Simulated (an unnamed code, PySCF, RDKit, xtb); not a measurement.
**Which structure has the formula CO2?**

Given the formula CO2 and nothing else, which arrangement of the atoms is the most stable in the gas at 400 K, and what are its properties?

The funnel: GFN2-xTB relaxations, single points with a density functional, relaxations at B3LYP-D3(BJ)/def2-SVP, harmonic vibrations, and a last energy at a higher level. All values are calculated.

4 further runs of the same task are left out: 4 set aside as unsound or not needed.

### 1 Possible bonding patterns

All bonding patterns within simple valence rules are listed by program: one Lewis structure each, at most two rings and one unusual centre or charged pair. O–O, O–halogen and N–halogen bonds and N–N–N chains are not drawn. That gives 1 candidate.

```
label  SMILES     spin
 c378   O=C=O  singlet
```

Candidates are built by distance geometry, with a force field where one applies, in up to four conformers (letters a to d). 1 start with atoms placed at random is added, to find patterns that the rules miss.

### 2 First filter: tight binding

All 2 starts are relaxed the same way. One of them, c221 (atoms placed at random), in full:

Input file start.xyz:

```xyz
3
c221
C      0.265240    -0.163910    -0.678410
O     -0.711050     0.695440    -0.691070
O      0.574290    -1.557370    -0.217260
```

Command:

```
$ xtb start.xyz --gfn 2 --opt
```

Output, shortened:

```text
* xtb version 6.7.1
[...]
          :  # basis functions                  12          :
[...]
          :  # electrons                        16          :
[...]
          :  Hamiltonian                  GFN2-xTB          :
[...]
          :  net charge                          0          :
          :  unpaired electrons                  0          :
[...]
   *** convergence criteria satisfied after 12 iterations ***
[...]
   *** GEOMETRY OPTIMIZATION CONVERGED AFTER 8 ITERATIONS ***
[...]
   *** convergence criteria satisfied after 3 iterations ***
[...]
         ::                     SUMMARY                     ::
         :::::::::::::::::::::::::::::::::::::::::::::::::::::
         :: total energy             -10.308452284162 Eh    ::
         :: gradient norm              0.000115558819 Eh/a0 ::
         :: HOMO-LUMO gap              8.448949205097 eV    ::
         ::.................................................::
         :: SCC energy               -10.430616727396 Eh    ::
         :: -> isotropic ES            0.032324644564 Eh    ::
         :: -> anisotropic ES          0.003405695697 Eh    ::
         :: -> anisotropic XC          0.000432042091 Eh    ::
         :: -> dispersion             -0.000687152876 Eh    ::
         :: repulsion energy           0.122164443234 Eh    ::
         :: add. restraining           0.000000000000 Eh    ::
         :: total charge               0.000000000000 e     ::
         :::::::::::::::::::::::::::::::::::::::::::::::::::::
[...]
         8        2.0000           -0.5344399             -14.5428 (HOMO)
         9                         -0.2239467              -6.0939 (LUMO)
[...]
     #   Z          covCN         q      C6AA      α(0)
     1   6 C        1.711     0.464    21.600     7.524
     2   8 O        0.856    -0.232    18.599     5.782
     3   8 O        0.856    -0.232    18.600     5.782
[...]
     #   Z sym  total        # sym  WBO       # sym  WBO       # sym  WBO
 ---------------------------------------------------------------------------
     1   6 C    3.936 --     2 O    1.968     3 O    1.968
     2   8 O    2.370 --     1 C    1.968     3 O    0.402
     3   8 O    2.370 --     1 C    1.968     2 O    0.402
 ---------------------------------------------------------------------------
[...]
molecular dipole:
                 x           y           z       tot (Debye)
 q only:       -0.000       0.000       0.000
   full:       -0.000       0.000       0.000       0.001
molecular quadrupole (traceless):
[...]
          | TOTAL ENERGY              -10.308452284162 Eh   |
          | GRADIENT NORM               0.000115558819 Eh/α |
          | HOMO-LUMO GAP               8.448949205097 eV   |
           -------------------------------------------------
[...]
```

### 3 What the search left

2 of the 2 relaxations converged; 1 ended on a minimum already found. 1 distinct structure remains:

```
label             start  SMILES after     spin  energy (kcal/mol)
c378a  drawn and random         O=C=O  singlet                0.0
```

### 4 Single points on the low minima

A choice of the minima (the low ones first, few conformers of a pattern, up to a cap) and the lowest that fell apart get a single point at r2SCAN-D4/def2-SVP on the tight-binding geometry, and one at HF/STO-3G for comparison. The lowest singlets are also tried as triplets at the same geometry (label ending in t). The first, c378a:

Input file input.yaml:

```yaml
crystal:
  periodic: [false, false, false]
  atoms:
    - {symbol: C, position_ang: [-3.592275, 0.339078, -3.473721]}
    - {symbol: O, position_ang: [-3.313870, 0.748759, -2.442919]}
    - {symbol: O, position_ang: [-3.870649, -0.070566, -4.504529]}
basis:
  gaussian:
    orbitals: def2-SVP
hamiltonian:
  xc: r2scan
  dispersion: d4
scf:
  lower_state_search: "off"
output: {orbitals: {seedname: orbitals}}
```

Command:

```
$ dft run input.yaml --threads 1 --pin off --max-ram 2610MiB --events-out events.jsonl --progress --plain --runs-dir runs
```

Output:

```text
Warning: RAYON_NUM_THREADS=1 ignored (pool sized by the plan → 1); use --threads N
Functional definition: r2SCAN
  name "r2SCAN"
  parameter k0 = 0.174
  parameter k1 = 0.065
  parameter a1 = 4.9479
  exchange = r2scan_x(k0 = k0, k1 = k1, a1 = a1)
  correlation = r2scan_c
these checks for a lower state are left out or cut short: stability, starts, cluster_reference, orbital_swaps, neighbouring_geometries, increment
444 factors; their error is unknown
mean field evaluation 1: about -5121.9684 eV, gradient 4.5e1 eV
mean field evaluation 2: about -5116.4763 eV, gradient 7.3e1 eV
mean field evaluation 4: about -5125.2748 eV, gradient 3.9e-1 eV
mean field evaluation 8: about -5125.2681 eV, gradient 3.8e-2 eV
mean field -5125.26808906 eV, -188.3501282415 hartree, gradient 7.2e-6 eV, S^2 0.000000; 0 other end points of the search recorded, 0 dependent functions left out
reference -5125.26809208 eV, -188.3501283525 hartree; 11, 11 occupied and 31, 31 virtual orbitals, 444 factors
Total energy: -5125.27415341 eV, -188.3503511021 hartree
Checks for a lower state left out: stability, starts, cluster_reference, orbital_swaps, neighbouring_geometries, increment
```

Run time: 0.42 s. Hardware: 1 thread of Intel Xeon Platinum 8488C (Sapphire Rapids), shared host.

Relative energies in kcal/mol, each column from its lowest structure that stays in one piece:

```
 label  SMILES     spin  GFN2-xTB  HF/STO-3G  r2SCAN-D4/def2-SVP
 c378a   O=C=O  singlet       0.0        0.0                 0.0
c378at   O=C=O  triplet         –          –               190.7
```

### 5 Relaxing the best candidates

2 candidates are relaxed at B3LYP-D3(BJ)/def2-SVP (chosen among the lowest in one piece, with other spins of them). The first, c378a:

input.yaml, as its differences from that of step 4:

```diff
@@ -10,6 +10,7 @@
 hamiltonian:
-  xc: r2scan
-  dispersion: d4
+  xc: {name: B3LYP}
+  dispersion: d3bj
 scf:
-  lower_state_search: "off"
-output: {orbitals: {seedname: orbitals}}
+  lower_state_search: off
+relax:
+  f_tol: 0.003
```

Command:

```
$ dft run input.yaml --threads 1 --pin off --max-ram 2610MiB --events-out events.jsonl --progress --plain --runs-dir runs
```

Output, shortened:

```text
Warning: RAYON_NUM_THREADS=1 ignored (pool sized by the plan → 1); use --threads N
[...]
Functional definition: B3LYP
  name "B3LYP"
[...]
437 factors; integrals over basis functions are off by at most 3.4e-4 eV
[...]
mean field -5127.75118420 eV, -188.4413803048 hartree, gradient 3.7e-7 eV, S^2 0.000000; 0 other end points of the search recorded, 0 dependent functions left out
[...]
reference -5127.75129192 eV, -188.4413842634 hartree; 11, 11 occupied and 31, 31 virtual orbitals, 437 factors
relax step   1: F+E_penalty+E_count = -5127.79599181 eV  Δ(F+E_penalty+E_count) = +0.000e0 eV  max|allowed force component| = 2.128e0 eV/Å  Δτ_max = 0.0000 Å  (12 SCF iters, accepted)
[...]
relax step   2: F+E_penalty+E_count = -5127.84083399 eV  Δ(F+E_penalty+E_count) = -4.484e-2 eV  max|allowed force component| = 3.255e-2 eV/Å  Δτ_max = 0.0191 Å  (17 SCF iters, accepted)
[...]
relax step   3: F+E_penalty+E_count = -5127.84084544 eV  Δ(F+E_penalty+E_count) = -1.146e-5 eV  max|allowed force component| = 1.414e-3 eV/Å  Δτ_max = 0.0003 Å  (12 SCF iters, accepted)
Total energy: -5127.84095445 eV, -188.4446793005 hartree
Atom 0 at    -3.592271     0.339083    -3.473718 Å, force     0.000137     0.000160    -0.000080 eV/Å
Atom 1 at    -3.309144     0.755714    -2.425414 Å, force     0.000303     0.000466     0.001414 eV/Å
Atom 2 at    -3.875379    -0.077526    -4.522037 Å, force    -0.000440    -0.000626    -0.001334 eV/Å
Dipole moment:    -0.000005    -0.000006     0.000004 e Å
Checks for a lower state left out: stability, starts, cluster_reference, orbital_swaps, neighbouring_geometries, increment
```

It took 1.1 s on 1 thread of Intel Xeon Platinum 8488C (Sapphire Rapids), shared host.

Energy change by step (eV): 0.0000, -0.0448, -0.0449.

After the run. Bond lengths: C1–O2 1.163 Å, C1–O3 1.163 Å. Angles: O2–C1–O3 180.0°.

### 6 Ranking at B3LYP-D3(BJ)/def2-SVP

```
 label     spin  r2SCAN-D4/def2-SVP (kcal/mol)  B3LYP-D3(BJ)/def2-SVP, relaxed (kcal/mol)   time
 c378a  singlet                            0.0                                        0.0  1.1 s
c378at  triplet                          190.7                                      100.8   47 s
```

c378a: Bond lengths: C1–O2 1.163 Å, C1–O3 1.163 Å. Angles: O2–C1–O3 180.0°.

c378at: Bond lengths: C1–O2 1.241 Å, C1–O3 1.241 Å. Angles: O2–C1–O3 119.0°.

### 7 Harmonic analysis of the finalists

The lowest few in one piece go on as finalists. Harmonic vibrations at B3LYP-D3(BJ)/def2-SVP test each finalist and give the zero-point energy and the thermal terms. The first, c378a:

Input file input.yaml:

```yaml
crystal:
  periodic: [false, false, false]
  atoms:
    - {symbol: C, position_ang: [0.000000, 0.000000, 0.000000]}
    - {symbol: O, position_ang: [0.000000, 0.000000, 1.163050]}
    - {symbol: O, position_ang: [0.000000, 0.000000, -1.163050]}
basis:
  gaussian: {orbitals: def2-SVP}
scf: {lower_state_search: "off"}
phonons: {}
hamiltonian: {xc: {name: B3LYP}, dispersion: d3bj}
```

Command:

```
$ dft run input.yaml --threads 1 --pin off --max-ram 2610MiB --events-out events.jsonl --progress --plain --runs-dir runs
```

Output, shortened:

```text
Warning: RAYON_NUM_THREADS=1 ignored (pool sized by the plan → 1); use --threads N
[... 2 set-up lines as earlier in the session ...]
[...]
437 factors; integrals over basis functions are off by at most 4.0e-4 eV
[...]
mean field -5127.79613964 eV, -188.4430323868 hartree, gradient 1.7e-6 eV, S^2 0.000000; 0 other end points of the search recorded, 0 dependent functions left out
[...]
reference -5127.79624864 eV, -188.4430363926 hartree; 11, 11 occupied and 31, 31 virtual orbitals, 437 factors
[...]
437 factors; integrals over basis functions are off by at most 4.0e-4 eV
[...]
mean field -5127.79609679 eV, -188.4430308120 hartree, gradient 2.0e-6 eV, S^2 0.000000; 0 other end points of the search recorded, 0 dependent functions left out
[...]
reference -5127.79620579 eV, -188.4430348178 hartree; 11, 11 occupied and 31, 31 virtual orbitals, 437 factors
[...]
437 factors; integrals over basis functions are off by at most 4.0e-4 eV
[...]
reference -5127.79593060 eV, -188.4430247047 hartree; 11, 11 occupied and 31, 31 virtual orbitals, 437 factors
[...]
437 factors; integrals over basis functions are off by at most 4.0e-4 eV
mean field -5127.79579658 eV, -188.4430197797 hartree, gradient 2.0e-6 eV, S^2 0.000000; 0 other end points of the search recorded, 0 dependent functions left out
[...]
reference -5127.79590551 eV, -188.4430237824 hartree; 11, 11 occupied and 31, 31 virtual orbitals, 437 factors
Total energy: -5127.84095445 eV, -188.4446793006 hartree
Atom 0 at     0.000000     0.000000     0.000000 Å, force     0.000000    -0.000000    -0.000000 eV/Å
Atom 1 at     0.000000     0.000000     1.163050 Å, force    -0.000000    -0.000000     0.001456 eV/Å
Atom 2 at     0.000000     0.000000    -1.163050 Å, force     0.000000     0.000000    -0.001456 eV/Å
Dipole moment:     0.000000    -0.000000    -0.000000 e Å
Vibrations: 653.45 653.45 1388.88 2471.94 cm⁻¹, zero-point energy 0.320358 eV
Checks for a lower state left out: stability, starts, cluster_reference, orbital_swaps, neighbouring_geometries, increment
```

Wall time 4.5 s (1 thread of Intel Xeon Platinum 8488C (Sapphire Rapids), shared host).

### 8 Thermal terms of the finalists

At 400 K and 1 atm, ideal gas, rigid rotor and harmonic oscillator:

```
 label  SMILES     spin  point group  lowest mode (cm⁻¹)  zero-point (kcal/mol)  G − E (kcal/mol)
 c378a   O=C=O  singlet          D∞h                 653                    7.4             -11.0
c378at   O=C=O  triplet          C2v                 629                    4.8             -16.3
```

### 9 Energies at the top level

Each finalist gets a single point at CCSD(T)/def2-TZVPP.

c378a, CCSD(T)/def2-TZVPP:

Input file input.yaml:

```yaml
crystal:
  periodic: [false, false, false]
  atoms:
    - symbol: C
      position_ang: [0.000000, 0.000000, 0.000000]
    - symbol: O
      position_ang: [0.000000, 0.000000, 1.163050]
    - symbol: O
      position_ang: [0.000000, 0.000000, -1.163050]
basis:
  gaussian: {orbitals: def2-TZVPP}
correlation: {method: ccsd_t, frozen_orbitals: {O: 1, C: 1}}
```

Command:

```
$ dft run input.yaml --threads 1 --pin off --max-ram 2610MiB --events-out events.jsonl --progress --plain --runs-dir runs
```

Output, shortened:

```text
Warning: RAYON_NUM_THREADS=1 ignored (pool sized by the plan → 1); use --threads N
Functional definition: HF
  name "HF"
[...]
614 factors; integrals over basis functions are off by at most 1.3e-3 eV
[...]
mean field -5108.00295696 eV, -187.7156463396 hartree, gradient 1.0e-6 eV, S^2 0.000000; 0 other end points of the search recorded, 0 dependent functions left out
3 core orbitals not correlated: weight in the atoms' cores, before any rotation towards them, 1.000 or more for the frozen orbitals, at most 0.000 for the correlated occupied ones
reference -5108.00295696 eV, -187.7156463396 hartree; 8, 8 occupied and 82, 82 virtual orbitals, 614 factors
second order -16.30007590 eV of doubles, -0.00000000 eV of singles
cycle   1  -15.45488166 eV  change    8.5e-1 eV  update   1.2e-1
[...]
cycle   9  -16.05905511 eV  change    2.2e-6 eV  update   4.3e-6
perturbative correction -0.76690427 eV, -0.0281832122 hartree
Total energy: -5124.82891635 eV, -188.3339889419 hartree
```

It took 1.9 s on 1 thread of Intel Xeon Platinum 8488C (Sapphire Rapids), shared host.

### 10 c378at at CCSD(T)/def2-TZVPP

Input file input.yaml:

```yaml
crystal:
  periodic: [false, false, false]
  atoms:
    - symbol: C
      position_ang: [-3.840263, 0.052570, -3.292883]
    - symbol: O
      position_ang: [-3.207846, 0.865571, -2.599852]
    - symbol: O
      position_ang: [-3.728685, 0.099130, -4.528435]
basis:
  gaussian:
    orbitals: def2-TZVPP
correlation:
  method: ccsd_t
  frozen_orbitals: {O: 1, C: 1}
magnetization:
  spin_polarized: true
  initial_magnetization: 2
scf:
  omitted_lower_state_checks: [cluster_reference]
```

Command:

```
$ dft run input.yaml --threads 1 --pin off --max-ram 2610MiB --events-out events.jsonl --progress --plain --runs-dir runs
```

Output, shortened:

```text
Warning: RAYON_NUM_THREADS=1 ignored (pool sized by the plan → 1); use --threads N
[... 2 set-up lines as earlier in the session ...]
[...]
616 factors; integrals over basis functions are off by at most 4.0e-4 eV
[...]
mean field -5104.22738727 eV, -187.5768967125 hartree, gradient 3.3e-6 eV, S^2 2.033406; 4 other end points of the search recorded, 0 dependent functions left out
3 core orbitals not correlated: weight in the atoms' cores, before any rotation towards them, 1.000 or more for the frozen orbitals, at most 0.000 for the correlated occupied ones
reference -5104.22738727 eV, -187.5768967125 hartree; 9, 7 occupied and 81, 83 virtual orbitals, 616 factors
second order -14.62704658 eV of doubles, -0.00000000 eV of singles
cycle   1  -14.52984806 eV  change    9.7e-2 eV  update   1.2e-1
[...]
cycle  12  -15.26760708 eV  change    1.6e-5 eV  update   1.7e-5
perturbative correction -0.70380114 eV, -0.0258642149 hartree
Total energy: -5120.19879549 eV, -188.1638351388 hartree
Checks for a lower state left out: cluster_reference
```

Run time: 7.2 s. Hardware: 1 thread of Intel Xeon Platinum 8488C (Sapphire Rapids), shared host; peak memory 0.47 GiB.

### 11 The ranking

Energies in kcal/mol from c378a; G adds the thermal terms to the CCSD(T)/def2-TZVPP energy. The columns left of the relaxed level are at the tight-binding geometries.

```
 label  SMILES     spin  r2SCAN-D4/def2-SVP  B3LYP-D3(BJ)/def2-SVP  HF/def2-TZVPP  MP2/def2-TZVPP  CCSD(T)/def2-TZVPP      G  share at equilibrium     T1
 c378a   O=C=O  singlet                 0.0                    0.0            0.0             0.0                 0.0    0.0               100.0 %  0.018
c378at   O=C=O  triplet               190.7                  100.8           87.1           125.6               106.8  101.4               < 0.1 %  0.038
```

Lowest found: c378a, `O=C=O`, a singlet of point group D∞h. Bond lengths: C1–O2 1.163 Å, C1–O3 1.163 Å. Angles: O2–C1–O3 180.0°.

```xyz
3

C     0.0000    0.0000    0.0000
O     0.0000    0.0000    1.1630
O     0.0000    0.0000   -1.1630
```

### 12 Density, orbitals and dipole (PBE0/def2-TZVPD)

Input file input.yaml:

```yaml
crystal:
  periodic: [false, false, false]
  atoms:
    - symbol: C
      position_ang: [0.000000, 0.000000, 0.000000]
    - symbol: O
      position_ang: [0.000000, 0.000000, 1.163050]
    - symbol: O
      position_ang: [0.000000, 0.000000, -1.163050]
basis:
  gaussian:
    orbitals: def2-TZVPD
hamiltonian:
  xc: {name: PBE0}
output: {forces: true, orbitals: {seedname: orbitals}}
```

Command:

```
$ dft run input.yaml --threads 1 --pin off --max-ram 2610MiB --events-out events.jsonl --progress --plain --runs-dir runs
```

Output, shortened:

```text
Warning: RAYON_NUM_THREADS=1 ignored (pool sized by the plan → 1); use --threads N
Functional definition: PBE0
  name "PBE0"
[...]
542 factors; their error is unknown
[...]
mean field -5128.45203993 eV, -188.4671362778 hartree, gradient 1.7e-5 eV, S^2 0.000000; 0 other end points of the search recorded, 0 dependent functions left out
[...]
reference -5128.45207439 eV, -188.4671375443 hartree; 11, 11 occupied and 106, 106 virtual orbitals, 542 factors
Total energy: -5128.45207439 eV, -188.4671375443 hartree
Atom 0 at     0.000000     0.000000     0.000000 Å, force     0.000000     0.000000    -0.000000 eV/Å
Atom 1 at     0.000000     0.000000     1.163050 Å, force    -0.000000    -0.000000    -0.688914 eV/Å
Atom 2 at     0.000000     0.000000    -1.163050 Å, force    -0.000000    -0.000000     0.688914 eV/Å
Dipole moment:     0.000000    -0.000000     0.000000 e Å
```

Run time: 1.1 s. Hardware: 1 thread of Intel Xeon Platinum 8488C (Sapphire Rapids), shared host.

### 13 Frequencies after a tight-binding relaxation (GFN2-xTB)

Input file start.xyz:

```xyz
3
c378a
C      0.000000     0.000000     0.000000
O      0.000000     0.000000     1.163050
O      0.000000     0.000000    -1.163050
```

Command:

```
$ xtb start.xyz --gfn 2 --ohess tight
```

Output, shortened:

```text
* xtb version 6.7.1
[...]
          :  # basis functions                  12          :
[...]
          :  # electrons                        16          :
[...]
          :  Hamiltonian                  GFN2-xTB          :
[...]
          :  net charge                          0          :
          :  unpaired electrons                  0          :
[...]
   *** convergence criteria satisfied after 8 iterations ***
[...]
   *** GEOMETRY OPTIMIZATION CONVERGED AFTER 4 ITERATIONS ***
[...]
   *** convergence criteria satisfied after 3 iterations ***
[...]
         ::                     SUMMARY                     ::
         :::::::::::::::::::::::::::::::::::::::::::::::::::::
         :: total energy             -10.308452280478 Eh    ::
         :: gradient norm              0.000146218242 Eh/a0 ::
         :: HOMO-LUMO gap              8.449719299446 eV    ::
         ::.................................................::
         :: SCC energy               -10.430647190603 Eh    ::
         :: -> isotropic ES            0.032324832509 Eh    ::
         :: -> anisotropic ES          0.003405781026 Eh    ::
         :: -> anisotropic XC          0.000431417262 Eh    ::
         :: -> dispersion             -0.000687154381 Eh    ::
         :: repulsion energy           0.122194910125 Eh    ::
         :: add. restraining           0.000000000000 Eh    ::
         :: total charge              -0.000000000000 e     ::
         :::::::::::::::::::::::::::::::::::::::::::::::::::::
[...]
         8        2.0000           -0.5344406             -14.5429 (HOMO)
         9                         -0.2239191              -6.0931 (LUMO)
[...]
     #   Z          covCN         q      C6AA      α(0)
     1   6 C        1.711     0.464    21.600     7.524
     2   8 O        0.856    -0.232    18.600     5.782
     3   8 O        0.856    -0.232    18.600     5.782
[...]
molecular dipole:
                 x           y           z       tot (Debye)
 q only:       -0.000      -0.000      -0.000
   full:       -0.000      -0.000      -0.000       0.000
molecular quadrupole (traceless):
[...]
          | TOTAL ENERGY              -10.308452280478 Eh   |
          | TOTAL ENTHALPY            -10.292931788550 Eh   |
          | TOTAL FREE ENERGY         -10.317251980173 Eh   |
          | GRADIENT NORM               0.000146218021 Eh/α |
[...]
```

Hardware: 1 thread of Intel Xeon Platinum 8488C (Sapphire Rapids), shared host.

The run finished; that doesn't make the result usable.

[end of part 1 of 2]
